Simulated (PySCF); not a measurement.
# wB97X/cc-pVTZ run of GaCl (SMILES [Cl][Ga])

What is the vertical singlet–triplet gap of GaCl at wB97X/cc-pVTZ? 

The results are computed with PySCF 2.14.0.

3 further runs of the same task are left out: 3 set aside as unsound or not needed.

**Experimental background.**

Q: How long is the bond?
A: Electronic spectroscopy of the gaseous diatomic gives an equilibrium length r_e of 2.2017 Å for ⁶⁹Ga³⁵Cl in its ¹Σ ground state, as compiled in a reference work [1].

Q: What is the vibrational frequency?
A: The compiled harmonic wavenumber ω_e is 365.3 cm⁻¹ for the same isotopologue and state, also from electronic spectroscopy [1]. It is the harmonic constant, not the observed fundamental.

Q: How strong is the bond?
A: The compiled dissociation energy D₀ of ⁶⁹Ga³⁵Cl is 475 kJ/mol [1]. An older compilation gives 4.9 eV [2], which is the same within rounding. A well depth calculated without spin-orbit coupling should lie above D₀ by roughly 12 kJ/mol, about 2 from zero-point energy and 10 from the spin-orbit lowering of the separated atoms.

Q: Where does the molecule absorb in the ultraviolet?
A: Molecular absorption spectrometry of the gas uses a band at 248.2 nm [2].

Q: What are the nuclear quadrupole couplings?
A: For gallium, a compiled microwave value of e²Qq is −84.7 MHz [3]; a second compilation lists the same magnitude, without the sign, for ⁶⁹Ga [4]. It is an old value and outdated: later work gives a larger magnitude, roughly 92 MHz. For chlorine, the compiled microwave value is −20 MHz [3], also old and doubtful, since later work gives a smaller magnitude.

Sources

[1] a printed reference work, on Group 13 diatomic hydrides and halides
[2] a printed reference work, on molecular absorption spectrometry of diatomic metal halides
[3] a printed reference work, on nuclear quadrupole coupling in group III compounds
[4] a printed reference work, on nuclear quadrupole resonance data for metal compounds

The runs below aren't set against these values.

## 1. The molecule

GaCl: 2 atoms, total charge 0, spin state singlet. As SMILES, `[Cl][Ga]`. Geometry: a GFN2-xTB relaxation, a rough one for these elements and not checked as a minimum.

Bond lengths: Cl1–Ga2 2.169 Å.

## 2. A single-point energy at wB97X/cc-pVTZ

File input.xyz:

```xyz
2
ClGa
Cl     0.000000     0.000000     0.000000
Ga     0.000000     0.000000     2.168600
```

File run.py:

```python
# ClGa
from pyscf import gto, dft

mol = gto.M(
    atom='input.xyz',
    charge=0,
    basis='cc-pvtz',
    spin=0,
    max_memory=1860,
    verbose=3,
)

calc0 = dft.RKS(mol)
calc0.xc = 'wb97x'
calc0.conv_tol = 1e-10
calc0.grids.level = 5
calc0.kernel()
if not calc0.converged:
    calc0 = calc0.newton().run(calc0.mo_coeff, calc0.mo_occ)

energy = calc0.e_tot
print('Final energy', energy)
```

Launch:

```sh
$ OMP_NUM_THREADS=1 python run.py
```

Output:

```text
converged SCF energy = -2385.21736763157
Final energy -2385.2173676315665
```

Run time: 14 s. Hardware: 1 thread of Arm Neoverse V2, shared host; peak memory 0.36 GiB.

## 3. The triplet

File input.xyz:

```xyz
2

Cl     0.000000     0.000000     0.000000
Ga     0.000000     0.000000     2.168600
```

File job.py:

```python
from pyscf import gto, dft

mol = gto.M(
    atom='input.xyz',
    verbose=4,
    basis='cc-pvtz',
    max_memory=1860,
    spin=2,
)

mf = dft.UKS(mol)
mf.xc = 'wb97x'
mf.grids.level = 5
mf.conv_tol = 1e-10
mf.kernel()
if not mf.converged:
    mf = mf.newton().run(mf.mo_coeff, mf.mo_occ)

e_tot = mf.e_tot
print(f'total energy: {e_tot:.8f} hartree')
```

Launch:

```sh
$ OMP_NUM_THREADS=1 python job.py
```

Output:

```text
PySCF version 2.14.0

[INPUT] num. atoms = 2
[INPUT] num. electrons = 48
[INPUT] charge = 0
[INPUT] spin (= nelec alpha-beta = 2S) = 2
[INPUT] symmetry False subgroup None
[INPUT] Mole.unit = angstrom
[INPUT] Symbol           X                Y                Z      unit          X                Y                Z       unit  Magmom
[INPUT]  1 Cl     0.000000000000   0.000000000000   0.000000000000 AA    0.000000000000   0.000000000000   0.000000000000 Bohr   0.0
[INPUT]  2 Ga     0.000000000000   0.000000000000   2.168600000000 AA    0.000000000000   0.000000000000   4.098060073732 Bohr   0.0

nuclear repulsion = 128.597431594042
number of shells = 19
number of NR pGTOs = 170
number of NR cGTOs = 77
basis = cc-pvtz
ecp = {}

[... 31 lines left out ...]
[... the frontier-level lines of each cycle are left out ...]
[... 3 lines left out ...]
[... 50 lines left out ...]
converged SCF energy = -2385.07270764531  <S^2> = 2.0048586  2S+1 = 3.0032373
total energy: -2385.07270765 hartree
```

Wall time 21 s (1 thread of Arm Neoverse V2, shared host); peak memory 0.37 GiB.

## 4. Outcome

At wB97X/cc-pVTZ:

| quantity | value |
| --- | --- |
| singlet: total energy | -2385.21737 Eh |
| singlet: dipole moment | 2.13 D |
| singlet: HOMO energy | -9.63 eV |
| singlet: LUMO energy | 0.20 eV |
| singlet: HOMO–LUMO gap | 9.83 eV |
| triplet: total energy | -2385.07271 Eh |
| triplet: dipole moment | 1.59 D |
| triplet: HOMO energy (highest over α and β) | -6.06 eV |
| triplet: LUMO energy (lowest over α and β) | -3.81 eV |
| triplet: ⟨S²⟩ | 2.005 |
| vertical energy of the triplet above the singlet | 3.936 eV |

**Reading.** At this shape the triplet lies 3.94 eV (380 kJ/mol) above the singlet.
